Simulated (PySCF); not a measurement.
# C₂H₂O₂: excited-state relaxation, vibronic structure

Wanted: excited-state relaxation, vibronic structure for C₂H₂O₂ (`O=CC=O`).

Programs: PySCF 2.14.0, with routines of our own; each step states its level. All values are computed. Atoms count from 0.

**Experimental background.**

The structural and thermochemical values given here for gaseous glyoxal are compiled in reference works.

Electron diffraction combined with ultraviolet spectroscopic data gives $r_g$ bond lengths of $1.526 \pm 0.003$ Å for C–C, $1.212 \pm 0.002$ Å for C=O and $1.132 \pm 0.008$ Å for C–H [1]. The accompanying angles are $121.2 \pm 0.2^\circ$ for C–C=O and $112.2 \pm 1.7^\circ$ for H–C–C [1].

Ultraviolet spectroscopy gives a C–H length $r_0$ of $1.109 \pm 0.008$ Å in the ground state $X\,^1A_g$ and $1.115 \pm 0.01$ Å in the excited state $A\,^1A_u$ [1]. The two states thus agree within their uncertainties. The ground-state $r_0$ is 0.023 Å shorter than $r_g$, and the different definitions probably account for much of this: $r_g$ is a thermal average of the internuclear distance, whereas $r_0$ is an effective length derived from ground-state rotational constants. Anharmonic stretching makes the C–H $r_g$ longer than the equilibrium distance by roughly 0.02 Å.

The standard enthalpy of formation of the gas from the elements is $-212$ kJ/mol [2]. A comparison with electronic energies requires thermal terms and the zero-point energy, which is roughly 90 kJ/mol for the molecule and is partly offset by that of the elements.

Sources

[1] a printed reference work, on structures of free polyatomic molecules
[2] a printed reference work, on standard thermodynamic properties of inorganic and organic substances

This is context; the session makes no direct comparison.

## 1. The starting structure

6 atoms, charge 0, multiplicity 1; geometry from: GFN2-xTB.

## 2. Geometry optimisation at PBE0/6-31+G*

Job settings and geometry (Å):

```
{"job": {"xc": "PBE0", "basis": "6-31+G*", "grid": 1, "kind": "geom"}, "charge": 0, "multiplicity": 1}
O      1.393302    -0.316295     0.975180
C      0.756804    -0.056765    -0.004770
C     -0.755939     0.057514    -0.003287
O     -1.394365     0.319336    -0.981331
H      1.215026     0.121649    -0.993541
H     -1.211706    -0.123449     0.986175
```

Started as:

```sh
$ OMP_NUM_THREADS=1 python excited_run.py task.json out
```

The driver reads the jobs from task.json and runs them one after another.

The log of the run:

```text
step   0  E = -227.57431781  max force = 0.020635
step   1  E = -227.57500522  max force = 0.004328
step   2  E = -227.57480770  max force = 0.006104
step   3  E = -227.57499713  max force = 0.002261
step   4  E = -227.57503220  max force = 0.000655
step   5  E = -227.57503533  max force = 0.000315
optimisation converged
```

Run time: 5.9 s. Hardware: 1 thread of Arm Neoverse V1, shared host; peak memory 0.38 GiB.

Step by step: (the energy doesn't fall at every step)

```
step  energy from step 0 (eV)  largest force component (eV/Å)
   0                   0.0000                          1.0611
   1                  -0.0187                          0.2226
   2                  -0.0133                          0.3139
   3                  -0.0185                          0.1163
   4                  -0.0194                          0.0337
   5                  -0.0195                          0.0162
```

Close pairs (by a distance rule), those that changed most:

```
 bond  before (Å)  after (Å)  change (Å)
C2–O3       1.197      1.207      +0.010
O0–C1       1.197      1.207      +0.010
C1–H4       1.104      1.108      +0.004
C2–H5       1.104      1.108      +0.004
C1–C2       1.517      1.520      +0.003
```

The final coordinates are the input of the step that follows.

| at the end point | value |
| --- | --- |
| point group (found at 0.08 Å tolerance) | C2h |
| rotational constants (GHz, main isotopes) | 55.717, 4.796, 4.416 |
| dipole moment (D) | 0.00 |

## 3. Excited-state relaxation: TDDFT PBE0/6-31+G*

Job settings and geometry (Å):

```
{"job": {"kind": "xopt", "state": "S1", "method": "TDDFT", "freq": true, "xc": "PBE0", "basis": "6-31+G*", "grid": 1}, "charge": 0, "multiplicity": 1}
O      1.453844    -0.240639     1.049360
C      0.806017    -0.021904     0.055262
C     -0.712625     0.013446     0.095192
O     -1.360639     0.232583    -0.898692
H      1.260043     0.167375    -0.937413
H     -1.166547    -0.176347     1.087818
```

Method: TDDFT PBE0/6-31+G* excited-state geometry optimisation, gas phase.

The log of the run:

```text
final grid: 25664 points
cycle   1  E = -227.3885662040  dE =  6.838e-01  |g| = 9.440e-01  |ddm| = 2.500e+00
cycle   2  E = -226.6676486439  dE =  7.209e-01  |g| = 2.146e+00  |ddm| = 2.538e+00
cycle   3  E = -227.5742807375  dE = -9.066e-01  |g| = 5.882e-02  |ddm| = 1.802e+00
cycle   4  E = -227.5748019693  dE = -5.212e-04  |g| = 3.055e-02  |ddm| = 8.689e-02
cycle   5  E = -227.5750275612  dE = -2.256e-04  |g| = 6.342e-03  |ddm| = 3.260e-02
cycle   6  E = -227.5750349185  dE = -7.357e-06  |g| = 1.440e-03  |ddm| = 5.313e-03
cycle   7  E = -227.5750353315  dE = -4.131e-07  |g| = 6.174e-05  |ddm| = 1.865e-03
cycle   8  E = -227.5750353320  dE = -4.329e-10  |g| = 4.858e-05  |ddm| = 1.129e-04
cycle   9  E = -227.5750353324  dE = -4.069e-10  |g| = 1.788e-05  |ddm| = 5.266e-05
converged SCF energy = -227.5750353324

vertical S1 at the ground-state geometry: 2.6021 eV
step    E(state)/Eh    max force   excitation/eV  root
  0    -227.47843779   0.042221     2.6145      1
  1    -227.47613993   0.026997     2.1452      1
  2    -227.48197422   0.012497     2.3487      1
  3    -227.48266262   0.003642     2.4171      1
  4    -227.48263132   0.003238     2.4128      1
  5    -227.48272766   0.001013     2.4035      1
  6    -227.48273338   0.000149     2.4010      1
optimisation converged
vertical emission 2.4010 eV, adiabatic 2.5117 eV, Stokes shift 0.2012 eV, reorganisation 0.0904 (excited) and 0.1107 eV (ground)
zero-point change -0.0625 eV, 0-0 energy 2.4492 eV
frequencies of the excited state (cm-1): 266 395 522 783 783 1017 1213 1253 1577 1637 3034 3035
```

Wall time 2 min (1 thread of Arm Neoverse V1, shared host); peak memory 0.39 GiB.

In short:

```
                 quantity    value
  vertical absorption, S1  2.60 eV
     adiabatic energy, S1  2.51 eV
    vertical emission, S1  2.40 eV
         Stokes shift, S1  0.20 eV
geometry moved (RMSD), S1  0.032 Å
```

Bonds of the start that changed most:

```
 bond  start (Å)  end (Å)
C1–C2      1.520    1.475
O0–C1      1.206    1.232
C2–O3      1.206    1.232
C1–H4      1.108    1.102
C2–H5      1.108    1.102
```

The fields below are evaluated on a grid from the run's orbitals.

Frontier orbitals at PBE0/6-31+G*, with the share of their density that lies nearest to each atom:

```
orbital  energy (eV)                                                lies on
   HOMO        -7.95  O0, O3 about 33 % each; H4, H5 about 9 % each; C2 8 %
   LUMO        -3.26         O0, O3 about 24 % each; C1, C2 about 22 % each
```

ELF in a plane through or near 6 of the atoms.

Values, 10 rows by 14 columns:
```
0.00 0.00 0.00 0.00 0.00 0.00 0.00 0.00 0.00 0.00 0.00 0.00 0.00 0.00
0.00 0.00 0.00 0.00 0.00 0.00 0.00 0.00 0.00 0.00 0.00 0.00 0.00 0.00
0.00 0.00 0.00 0.08 0.72 0.88 0.51 0.01 0.41 0.61 0.35 0.07 0.00 0.00
0.00 0.00 0.00 0.26 0.98 1.00 0.94 0.02 0.73 0.92 0.87 0.55 0.05 0.00
0.00 0.00 0.00 0.02 0.49 0.96 0.76 0.39 0.66 0.24 0.89 0.84 0.22 0.00
0.00 0.02 0.46 0.80 0.78 0.67 0.32 0.79 0.60 0.48 0.21 0.25 0.03 0.00
0.00 0.02 0.44 0.90 0.27 0.84 0.21 0.45 0.99 0.98 0.34 0.00 0.00 0.00
0.00 0.00 0.04 0.41 0.77 0.80 0.23 0.19 0.98 0.99 0.72 0.02 0.00 0.00
0.00 0.00 0.00 0.02 0.13 0.15 0.01 0.02 0.18 0.21 0.02 0.00 0.00 0.00
0.00 0.00 0.00 0.00 0.00 0.00 0.00 0.00 0.00 0.00 0.00 0.00 0.00 0.00
```
The map spans 8.3 Å across and 7.5 Å up, centred on the molecule. Atoms in the plane (x, y in Å): O0 (-1.6, -0.8), C1 (-0.7, 0.1), C2 (0.7, -0.1), O3 (1.6, 0.8), H4 (-1.0, 1.2), H5 (1.0, -1.2).

On the surface of density 0.002 e/bohr³ the electrostatic potential runs, from the 1st to the 99th percentile, from -1.06 V near O3 to 1.74 V near C2.

## 4. Excited-state relaxation: UKS PBE0/6-31+G*

Job settings and geometry (Å):

```
{"job": {"kind": "xopt", "state": "T1", "method": "UKS", "freq": true, "xc": "PBE0", "basis": "6-31+G*", "grid": 1}, "charge": 0, "multiplicity": 1}
O      1.453844    -0.240639     1.049360
C      0.806017    -0.021904     0.055262
C     -0.712625     0.013446     0.095192
O     -1.360639     0.232583    -0.898692
H      1.260043     0.167375    -0.937413
H     -1.166547    -0.176347     1.087818
```

Level: UKS PBE0/6-31+G* excited-state geometry optimisation, gas phase.

The log of the run:

```text
final grid: 25664 points
cycle   1  E = -227.3885662040  dE =  6.838e-01  |g| = 9.440e-01  |ddm| = 2.500e+00
cycle   2  E = -226.6676486439  dE =  7.209e-01  |g| = 2.146e+00  |ddm| = 2.538e+00
cycle   3  E = -227.5742807375  dE = -9.066e-01  |g| = 5.882e-02  |ddm| = 1.802e+00
cycle   4  E = -227.5748019693  dE = -5.212e-04  |g| = 3.055e-02  |ddm| = 8.689e-02
cycle   5  E = -227.5750275612  dE = -2.256e-04  |g| = 6.342e-03  |ddm| = 3.260e-02
cycle   6  E = -227.5750349185  dE = -7.357e-06  |g| = 1.440e-03  |ddm| = 5.313e-03
cycle   7  E = -227.5750353315  dE = -4.131e-07  |g| = 6.174e-05  |ddm| = 1.865e-03
cycle   8  E = -227.5750353320  dE = -4.329e-10  |g| = 4.858e-05  |ddm| = 1.129e-04
cycle   9  E = -227.5750353324  dE = -4.069e-10  |g| = 1.788e-05  |ddm| = 5.266e-05
converged SCF energy = -227.5750353324

vertical T1 at the ground-state geometry: 2.0725 eV
step    E(state)/Eh    max force   <S^2>
  0    -227.49820079   0.040034    2.0124
  1    -227.49630441   0.022221    2.0140
  2    -227.49881455   0.016782    2.0141
  3    -227.50114237   0.010611    2.0139
  4    -227.50170120   0.007487    2.0138
  5    -227.50186014   0.002657    2.0139
  6    -227.50194061   0.001796    2.0139
  7    -227.50196860   0.000574    2.0139
  8    -227.50197313   0.000291    2.0139
optimisation converged
vertical emission 1.8876 eV, adiabatic 1.9881 eV, Stokes shift 0.1849 eV, reorganisation 0.0844 (excited) and 0.1005 eV (ground)
zero-point change -0.0613 eV, 0-0 energy 1.9268 eV
frequencies of the excited state (cm-1): 259 402 517 760 792 1031 1253 1261 1449 1610 3099 3102
```

It took 75 s on 1 thread of Arm Neoverse V1, shared host; peak memory 0.39 GiB.

Key values:

```
                                     quantity    value
vertical gap at the ground-state geometry, T1  2.07 eV
                         adiabatic energy, T1  1.99 eV
     vertical gap at the relaxed geometry, T1  1.89 eV
               difference of the two gaps, T1  0.18 eV
                    geometry moved (RMSD), T1  0.029 Å
```

Bonds of the start that changed most:

| bond | start (Å) | end (Å) |
| --- | --- | --- |
| C1–C2 | 1.520 | 1.472 |
| C2–O3 | 1.206 | 1.234 |
| O0–C1 | 1.206 | 1.234 |
| C1–H4 | 1.108 | 1.097 |
| C2–H5 | 1.108 | 1.097 |

## 5. Excited-state relaxation: TDA PBE0/6-31+G*

Job settings and geometry (Å):

```
{"job": {"kind": "xopt", "state": "T1", "method": "TDA", "xc": "PBE0", "basis": "6-31+G*", "grid": 1}, "charge": 0, "multiplicity": 1}
O      1.453844    -0.240639     1.049360
C      0.806017    -0.021904     0.055262
C     -0.712625     0.013446     0.095192
O     -1.360639     0.232583    -0.898692
H      1.260043     0.167375    -0.937413
H     -1.166547    -0.176347     1.087818
```

Level: TDA PBE0/6-31+G* excited-state geometry optimisation, gas phase.

The log of the run:

```text
final grid: 25664 points
cycle   1  E = -227.3885662040  dE =  6.838e-01  |g| = 9.440e-01  |ddm| = 2.500e+00
cycle   2  E = -226.6676486439  dE =  7.209e-01  |g| = 2.146e+00  |ddm| = 2.538e+00
cycle   3  E = -227.5742807375  dE = -9.066e-01  |g| = 5.882e-02  |ddm| = 1.802e+00
cycle   4  E = -227.5748019693  dE = -5.212e-04  |g| = 3.055e-02  |ddm| = 8.689e-02
cycle   5  E = -227.5750275612  dE = -2.256e-04  |g| = 6.342e-03  |ddm| = 3.260e-02
cycle   6  E = -227.5750349185  dE = -7.357e-06  |g| = 1.440e-03  |ddm| = 5.313e-03
cycle   7  E = -227.5750353315  dE = -4.131e-07  |g| = 6.174e-05  |ddm| = 1.865e-03
cycle   8  E = -227.5750353320  dE = -4.329e-10  |g| = 4.858e-05  |ddm| = 1.129e-04
cycle   9  E = -227.5750353324  dE = -4.069e-10  |g| = 1.788e-05  |ddm| = 5.266e-05
converged SCF energy = -227.5750353324

vertical T1 at the ground-state geometry: 1.9887 eV
step    E(state)/Eh    max force   excitation/eV  root
  0    -227.50123346   0.042999     1.9942      1
  1    -227.49866161   0.022547     1.6644      1
  2    -227.50136855   0.018903     1.6652      1
  3    -227.50430369   0.010532     1.8052      1
  4    -227.50487006   0.008045     1.8126      1
  5    -227.50511273   0.003554     1.7657      1
  6    -227.50523760   0.001949     1.7982      1
  7    -227.50526751   0.000531     1.7948      1
  8    -227.50527342   0.000317     1.7916      1
optimisation converged
vertical emission 1.7916 eV, adiabatic 1.8983 eV, Stokes shift 0.1971 eV, reorganisation 0.0904 (excited) and 0.1067 eV (ground)
```

It took 20 s on 1 thread of Arm Neoverse V1, shared host; peak memory 0.39 GiB.

From this job:

```csv
quantity,value
"vertical gap at the ground-state geometry, T1",1.99 eV
"adiabatic energy, T1",1.90 eV
"vertical gap at the relaxed geometry, T1",1.79 eV
"difference of the two gaps, T1",0.20 eV
"geometry moved (RMSD), T1",0.028 Å
```

Bonds of the start that changed most:

| bond | start (Å) | end (Å) |
| --- | --- | --- |
| C1–C2 | 1.520 | 1.470 |
| O0–C1 | 1.206 | 1.235 |
| C2–O3 | 1.206 | 1.235 |
| C1–H4 | 1.108 | 1.097 |
| C2–H5 | 1.108 | 1.097 |

## 6. Vibronic structure: TDDFT PBE0/6-31+G*

Job settings and geometry (Å):

```
{"job": {"kind": "vib", "tda": false, "freq": true, "xc": "PBE0", "basis": "6-31+G*", "grid": 1}, "charge": 0, "multiplicity": 1}
O      1.453844    -0.240639     1.049360
C      0.806017    -0.021904     0.055262
C     -0.712625     0.013446     0.095192
O     -1.360639     0.232583    -0.898692
H      1.260043     0.167375    -0.937413
H     -1.166547    -0.176347     1.087818
```

With the program's defaults for keys left out, this is: TDDFT PBE0/6-31+G* vertical-gradient vibronic structure (displaced harmonic oscillators, Condon), gas phase.

The log of the run:

```text
final grid: 25664 points
cycle   1  E = -227.3885662040  dE =  6.838e-01  |g| = 9.440e-01  |ddm| = 2.500e+00
cycle   2  E = -226.6676486439  dE =  7.209e-01  |g| = 2.146e+00  |ddm| = 2.538e+00
cycle   3  E = -227.5742807375  dE = -9.066e-01  |g| = 5.882e-02  |ddm| = 1.802e+00
cycle   4  E = -227.5748019693  dE = -5.212e-04  |g| = 3.055e-02  |ddm| = 8.689e-02
cycle   5  E = -227.5750275612  dE = -2.256e-04  |g| = 6.342e-03  |ddm| = 3.260e-02
cycle   6  E = -227.5750349185  dE = -7.357e-06  |g| = 1.440e-03  |ddm| = 5.313e-03
cycle   7  E = -227.5750353315  dE = -4.131e-07  |g| = 6.174e-05  |ddm| = 1.865e-03
cycle   8  E = -227.5750353320  dE = -4.329e-10  |g| = 4.858e-05  |ddm| = 1.129e-04
cycle   9  E = -227.5750353324  dE = -4.069e-10  |g| = 1.788e-05  |ddm| = 5.266e-05
converged SCF energy = -227.5750353324

Singlet excitations (eV, f): 2.602 (0.0001)  4.179 (0.0000)  6.290 (0.0000)  7.401 (0.0000)  7.539 (0.1095)  7.848 (0.2647)

State S1  2.6021 eV  f = 0.00014  H->L 0.99
  relaxed dipole 0.001 D, largest gradient of the excitation energy 0.0331 Eh/bohr
  mode    cm-1        S   lambda/meV  Raman
   10   1852.7    0.1477      33.9   1.000
    6   1096.0    0.2331      31.7   0.552
    3    564.9    0.0530       3.7   0.033
    8   1388.2    0.0152       2.6   0.058
  reorganisation energy 0.0736 eV, total S 0.453, 0-0 2.5285 eV
  absorption maximum 2.529 eV, width 0.038 eV

State S5  7.5390 eV  f = 0.10954  H->L+3 0.98
  relaxed dipole 0.002 D, largest gradient of the excitation energy 0.0548 Eh/bohr
  mode    cm-1        S   lambda/meV  Raman
    6   1096.0    0.9988     135.7   1.000
   10   1852.7    0.2391      54.9   0.684
   12   3015.7    0.0394      14.7   0.299
    8   1388.2    0.0347       6.0   0.056
  reorganisation energy 0.2115 eV, total S 1.313, 0-0 7.3275 eV
  absorption maximum 7.464 eV, width 0.294 eV

State S6  7.8481 eV  f = 0.26474  H-2->L 0.80, H-4->L 0.10
  relaxed dipole 0.001 D, largest gradient of the excitation energy 0.1078 Eh/bohr
  mode    cm-1        S   lambda/meV  Raman
   10   1852.7    2.4704     567.5   1.000
    6   1096.0    0.5993      81.4   0.085
    5   1078.5    0.1363      18.2   0.019
    8   1388.2    0.0607      10.4   0.014
    3    564.9    0.0128       0.9   0.000
  reorganisation energy 0.6785 eV, total S 3.279, 0-0 7.1696 eV
  absorption maximum 7.630 eV, width 0.714 eV

State T1  1.9887 eV  f = 0.00000  H->L 0.98
  relaxed dipole 0.001 D, largest gradient of the excitation energy 0.0340 Eh/bohr
  mode    cm-1        S   lambda/meV  Raman
   10   1852.7    0.1838      42.2   1.000
    6   1096.0    0.2070      28.1   0.394
   12   3015.7    0.0106       4.0   0.153
    8   1388.2    0.0146       2.5   0.045
    3    564.9    0.0066       0.5   0.003
  reorganisation energy 0.0773 eV, total S 0.423, 0-0 1.9114 eV
  absorption maximum 1.911 eV, width 0.038 eV
```

Wall time 5.6 s (1 thread of Arm Neoverse V1, shared host); peak memory 0.4 GiB.

## 7. Outcome

| quantity | value |
| --- | --- |
| point group | C2h |
| rotational constants (main isotopes) | 55.72, 4.80, 4.42 GHz |
| vertical absorption, S1 (step 3, TDDFT PBE0/6-31+G*) | 2.60 eV |
| adiabatic energy, S1 (step 3, TDDFT PBE0/6-31+G*) | 2.51 eV |
| vertical emission, S1 (step 3, TDDFT PBE0/6-31+G*) | 2.40 eV |
| Stokes shift, S1 (step 3, TDDFT PBE0/6-31+G*) | 0.20 eV |
| surface potential, 1st and 99th percentile | -1.06 V and 1.74 V |
| vertical gap at the ground-state geometry, T1 (step 4, UKS PBE0/6-31+G*) | 2.07 eV |
| adiabatic energy, T1 (step 4, UKS PBE0/6-31+G*) | 1.99 eV |
| vertical gap at the relaxed geometry, T1 (step 4, UKS PBE0/6-31+G*) | 1.89 eV |
| difference of the two gaps, T1 (step 4, UKS PBE0/6-31+G*) | 0.18 eV |
| vertical gap at the ground-state geometry, T1 (step 5, TDA PBE0/6-31+G*) | 1.99 eV |
| adiabatic energy, T1 (step 5, TDA PBE0/6-31+G*) | 1.90 eV |
| vertical gap at the relaxed geometry, T1 (step 5, TDA PBE0/6-31+G*) | 1.79 eV |
| difference of the two gaps, T1 (step 5, TDA PBE0/6-31+G*) | 0.20 eV |
| S1: vertical, reorganisation, 0-0, total S (step 6, TDDFT PBE0/6-31+G*, modes from PBE0/6-31+G*) | 2.60, 0.07, 2.53 eV; 0.5 |
| S5: vertical, reorganisation, 0-0, total S (step 6, TDDFT PBE0/6-31+G*, modes from PBE0/6-31+G*) | 7.54, 0.21, 7.33 eV; 1.3 |
| S6: vertical, reorganisation, 0-0, total S (step 6, TDDFT PBE0/6-31+G*, modes from PBE0/6-31+G*) | 7.85, 0.68, 7.17 eV; 3.3 |

Relaxing lowered the energy by 0.020 eV in 5 steps; the close pair that moved most is C2–O3, from 1.197 to 1.207 Å. In step 3 (excited-state relaxation), among the bonds C1–C2 changes most, from 1.520 to 1.475 Å. At PBE0/6-31+G*, counted by nearest atom on the grid, the HOMO lies on O0, O3 about 33 % each; H4, H5 about 9 % each, the LUMO on O0, O3 about 24 % each; C1, C2 about 22 % each. In step 4 (excited-state relaxation), among the bonds C1–C2 changes most, from 1.520 to 1.472 Å. Where no frequencies were run, the relaxed excited state may be a saddle. In step 5 (excited-state relaxation), among the bonds C1–C2 changes most, from 1.520 to 1.470 Å. The vibronic model keeps the ground-state modes and shifts them along the gradient alone, so it can miss much of the relaxation that a full optimisation finds. ΔSCF (UKS) and response values aren't on one footing and may follow different states, so their differences aren't method errors alone, and singlets and triplets from the two don't rank.
